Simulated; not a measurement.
# 128-atom supercell of zincblende InAs

Wanted: energy, pressure and frontier levels of the defect-free cell (PBEsol, HSE06 and r²SCAN).

All numbers are computed with an electronic-structure code (PAW, plane waves).

## (1) Starting point

128 atoms (64 In, 64 As); a = 17.218 Å, b = 17.218 Å, c = 17.218 Å, α = 60.00°, β = 60.00°, γ = 60.00°.

Plan of the steps: (2) PBEsol single point at the Γ point alone, on 1 × data-centre GPU with 8 threads; (3) HSE06 single point at the Γ point alone, on 1 × data-centre GPU with 8 threads; (4) r²SCAN single point at the Γ point alone, on 1 × data-centre GPU with 8 threads.

## (2) PBEsol single point

The input, in.yaml:

```yaml
crystal:
  lattice:
    - [0.000000, 12.174675, 12.174675]
    - [12.174675, 0.000000, 12.174675]
    - [12.174675, 12.174675, 0.000000]
  atoms:
    - { symbol: In, position: [0.000000, 0.000000, 0.000000] }
    - { symbol: In, position: [0.500000, 0.000000, 0.000000] }
    - { symbol: In, position: [0.000000, 0.500000, 0.000000] }
    - { symbol: In, position: [0.000000, 0.000000, 0.500000] }
    - { symbol: In, position: [0.250000, 0.250000, 0.250000] }
    - { symbol: In, position: [0.500000, 0.500000, 0.000000] }
    - { symbol: In, position: [0.500000, 0.000000, 0.500000] }
    - { symbol: In, position: [0.750000, 0.250000, 0.250000] }
    - { symbol: In, position: [0.000000, 0.500000, 0.500000] }
    - { symbol: In, position: [0.250000, 0.750000, 0.250000] }
    - { symbol: In, position: [0.250000, 0.250000, 0.750000] }
    - { symbol: In, position: [0.500000, 0.500000, 0.500000] }
    - { symbol: In, position: [0.750000, 0.750000, 0.250000] }
    - { symbol: In, position: [0.750000, 0.250000, 0.750000] }
    - { symbol: In, position: [0.250000, 0.750000, 0.750000] }
    - { symbol: In, position: [0.750000, 0.750000, 0.750000] }
    - { symbol: In, position: [0.000000, 0.000000, 0.250000] }
    - { symbol: In, position: [0.250000, 0.250000, 0.000000] }
    - { symbol: In, position: [0.500000, 0.000000, 0.250000] }
    - { symbol: In, position: [0.750000, 0.250000, 0.000000] }
    - { symbol: In, position: [0.000000, 0.500000, 0.250000] }
    - { symbol: In, position: [0.250000, 0.750000, 0.000000] }
    - { symbol: In, position: [0.000000, 0.000000, 0.750000] }
    - { symbol: In, position: [0.250000, 0.250000, 0.500000] }
    - { symbol: In, position: [0.500000, 0.500000, 0.250000] }
    - { symbol: In, position: [0.750000, 0.750000, 0.000000] }
    - { symbol: In, position: [0.500000, 0.000000, 0.750000] }
    - { symbol: In, position: [0.750000, 0.250000, 0.500000] }
    - { symbol: In, position: [0.000000, 0.500000, 0.750000] }
    - { symbol: In, position: [0.250000, 0.750000, 0.500000] }
    - { symbol: In, position: [0.500000, 0.500000, 0.750000] }
    - { symbol: In, position: [0.750000, 0.750000, 0.500000] }
    - { symbol: In, position: [0.000000, 0.250000, 0.000000] }
    - { symbol: In, position: [0.250000, 0.000000, 0.250000] }
    - { symbol: In, position: [0.500000, 0.250000, 0.000000] }
    - { symbol: In, position: [0.750000, 0.000000, 0.250000] }
    - { symbol: In, position: [0.000000, 0.750000, 0.000000] }
    - { symbol: In, position: [0.000000, 0.250000, 0.500000] }
    - { symbol: In, position: [0.250000, 0.500000, 0.250000] }
    - { symbol: In, position: [0.500000, 0.750000, 0.000000] }
    - { symbol: In, position: [0.250000, 0.000000, 0.750000] }
    - { symbol: In, position: [0.500000, 0.250000, 0.500000] }
    - { symbol: In, position: [0.750000, 0.500000, 0.250000] }
    - { symbol: In, position: [0.750000, 0.000000, 0.750000] }
    - { symbol: In, position: [0.000000, 0.750000, 0.500000] }
    - { symbol: In, position: [0.250000, 0.500000, 0.750000] }
    - { symbol: In, position: [0.500000, 0.750000, 0.500000] }
    - { symbol: In, position: [0.750000, 0.500000, 0.750000] }
    - { symbol: In, position: [0.250000, 0.000000, 0.000000] }
    - { symbol: In, position: [0.750000, 0.000000, 0.000000] }
    - { symbol: In, position: [0.000000, 0.250000, 0.250000] }
    - { symbol: In, position: [0.250000, 0.500000, 0.000000] }
    - { symbol: In, position: [0.250000, 0.000000, 0.500000] }
    - { symbol: In, position: [0.500000, 0.250000, 0.250000] }
    - { symbol: In, position: [0.750000, 0.500000, 0.000000] }
    - { symbol: In, position: [0.750000, 0.000000, 0.500000] }
    - { symbol: In, position: [0.000000, 0.750000, 0.250000] }
    - { symbol: In, position: [0.000000, 0.250000, 0.750000] }
    - { symbol: In, position: [0.250000, 0.500000, 0.500000] }
    - { symbol: In, position: [0.500000, 0.750000, 0.250000] }
    - { symbol: In, position: [0.500000, 0.250000, 0.750000] }
    - { symbol: In, position: [0.750000, 0.500000, 0.500000] }
    - { symbol: In, position: [0.000000, 0.750000, 0.750000] }
    - { symbol: In, position: [0.500000, 0.750000, 0.750000] }
    - { symbol: As, position: [0.062500, 0.062500, 0.062500] }
    - { symbol: As, position: [0.562500, 0.062500, 0.062500] }
    - { symbol: As, position: [0.062500, 0.562500, 0.062500] }
    - { symbol: As, position: [0.062500, 0.062500, 0.562500] }
    - { symbol: As, position: [0.312500, 0.312500, 0.312500] }
    - { symbol: As, position: [0.562500, 0.562500, 0.062500] }
    - { symbol: As, position: [0.562500, 0.062500, 0.562500] }
    - { symbol: As, position: [0.812500, 0.312500, 0.312500] }
    - { symbol: As, position: [0.062500, 0.562500, 0.562500] }
    - { symbol: As, position: [0.312500, 0.812500, 0.312500] }
    - { symbol: As, position: [0.312500, 0.312500, 0.812500] }
    - { symbol: As, position: [0.562500, 0.562500, 0.562500] }
    - { symbol: As, position: [0.812500, 0.812500, 0.312500] }
    - { symbol: As, position: [0.812500, 0.312500, 0.812500] }
    - { symbol: As, position: [0.312500, 0.812500, 0.812500] }
    - { symbol: As, position: [0.812500, 0.812500, 0.812500] }
    - { symbol: As, position: [0.062500, 0.062500, 0.312500] }
    - { symbol: As, position: [0.312500, 0.312500, 0.062500] }
    - { symbol: As, position: [0.562500, 0.062500, 0.312500] }
    - { symbol: As, position: [0.812500, 0.312500, 0.062500] }
    - { symbol: As, position: [0.062500, 0.562500, 0.312500] }
    - { symbol: As, position: [0.312500, 0.812500, 0.062500] }
    - { symbol: As, position: [0.062500, 0.062500, 0.812500] }
    - { symbol: As, position: [0.312500, 0.312500, 0.562500] }
    - { symbol: As, position: [0.562500, 0.562500, 0.312500] }
    - { symbol: As, position: [0.812500, 0.812500, 0.062500] }
    - { symbol: As, position: [0.562500, 0.062500, 0.812500] }
    - { symbol: As, position: [0.812500, 0.312500, 0.562500] }
    - { symbol: As, position: [0.062500, 0.562500, 0.812500] }
    - { symbol: As, position: [0.312500, 0.812500, 0.562500] }
    - { symbol: As, position: [0.562500, 0.562500, 0.812500] }
    - { symbol: As, position: [0.812500, 0.812500, 0.562500] }
    - { symbol: As, position: [0.062500, 0.312500, 0.062500] }
    - { symbol: As, position: [0.312500, 0.062500, 0.312500] }
    - { symbol: As, position: [0.562500, 0.312500, 0.062500] }
    - { symbol: As, position: [0.812500, 0.062500, 0.312500] }
    - { symbol: As, position: [0.062500, 0.812500, 0.062500] }
    - { symbol: As, position: [0.062500, 0.312500, 0.562500] }
    - { symbol: As, position: [0.312500, 0.562500, 0.312500] }
    - { symbol: As, position: [0.562500, 0.812500, 0.062500] }
    - { symbol: As, position: [0.312500, 0.062500, 0.812500] }
    - { symbol: As, position: [0.562500, 0.312500, 0.562500] }
    - { symbol: As, position: [0.812500, 0.562500, 0.312500] }
    - { symbol: As, position: [0.812500, 0.062500, 0.812500] }
    - { symbol: As, position: [0.062500, 0.812500, 0.562500] }
    - { symbol: As, position: [0.312500, 0.562500, 0.812500] }
    - { symbol: As, position: [0.562500, 0.812500, 0.562500] }
    - { symbol: As, position: [0.812500, 0.562500, 0.812500] }
    - { symbol: As, position: [0.312500, 0.062500, 0.062500] }
    - { symbol: As, position: [0.812500, 0.062500, 0.062500] }
    - { symbol: As, position: [0.062500, 0.312500, 0.312500] }
    - { symbol: As, position: [0.312500, 0.562500, 0.062500] }
    - { symbol: As, position: [0.312500, 0.062500, 0.562500] }
    - { symbol: As, position: [0.562500, 0.312500, 0.312500] }
    - { symbol: As, position: [0.812500, 0.562500, 0.062500] }
    - { symbol: As, position: [0.812500, 0.062500, 0.562500] }
    - { symbol: As, position: [0.062500, 0.812500, 0.312500] }
    - { symbol: As, position: [0.062500, 0.312500, 0.812500] }
    - { symbol: As, position: [0.312500, 0.562500, 0.562500] }
    - { symbol: As, position: [0.562500, 0.812500, 0.312500] }
    - { symbol: As, position: [0.562500, 0.312500, 0.812500] }
    - { symbol: As, position: [0.812500, 0.562500, 0.562500] }
    - { symbol: As, position: [0.062500, 0.812500, 0.812500] }
    - { symbol: As, position: [0.562500, 0.812500, 0.812500] }
kpoints:
  mp_grid: { grid: [1, 1, 1] }
hamiltonian:
  xc: pbesol
scf:
  occupations: { method: fermi_dirac, width: 0.01 }
output:
  forces: true
  eigenvalues: true
  stress: true
  populations: true
  eigenstates: { kpoints: [[0, 0, 0]], e_range: [-6.0, 6.0], localisation: true }
```

## (3) HSE06 on the same atoms

in.yaml: that of step 2 with these lines changed.

```diff
@@ -137,3 +137,3 @@
 hamiltonian:
-  xc: pbesol
+  xc: hse06
 scf:
@@ -143,3 +143,2 @@
   eigenvalues: true
-  stress: true
   populations: true
```

## (4) Single point with r²SCAN

in.yaml: that of step 3 with these lines changed.

```diff
@@ -137,3 +137,3 @@
 hamiltonian:
-  xc: hse06
+  xc: r2scan
 scf:
```

What does the calculation give? Wanted: for each run, top filled to lowest empty; energy; pressure.

As calculated:

| level | time | top filled to lowest empty (eV) | energy (eV/atom) | pressure (GPa) |
| --- | --- | --- | --- | --- |
| PBEsol | 12 s (GPU) | none | -5169.3445 | 0.54 |
| HSE06 | 6.8 min (GPU) | 0.47 | -5229.7725 | - |
| r²SCAN | 18 s (GPU) | 0.13 | -5238.5255 | - |

**What this shows.** At the same k points, r²SCAN gives a spacing 0.34 eV smaller than the 0.47 eV of HSE06. A measured gap of In64As64 is 0.418 eV (direct; 4.2 K; a printed reference work, data compilation); the HSE06 0.47 eV misses it by +11.4 %. Other levels miss it by -69 % (r²SCAN). The calculated gaps hold no lattice vibrations or excitons. The HSE06 single point took about 33 times as long as the PBEsol one on the same kind of device. PBEsol leaves levels partly filled (a spacing under the smearing width does that too), while HSE06 opens a spacing of 0.47 eV. Spin–orbit coupling is left out, which matters for the band edges of the heavier elements here. With one k point the spacing samples only the states that fold onto it, so it can exceed the gap over the zone.

**Sources of the measured values.**

From a printed reference work, data compilation, for a bulk crystal of In64As64 at 4.2 K: band gap 0.418 eV (direct).
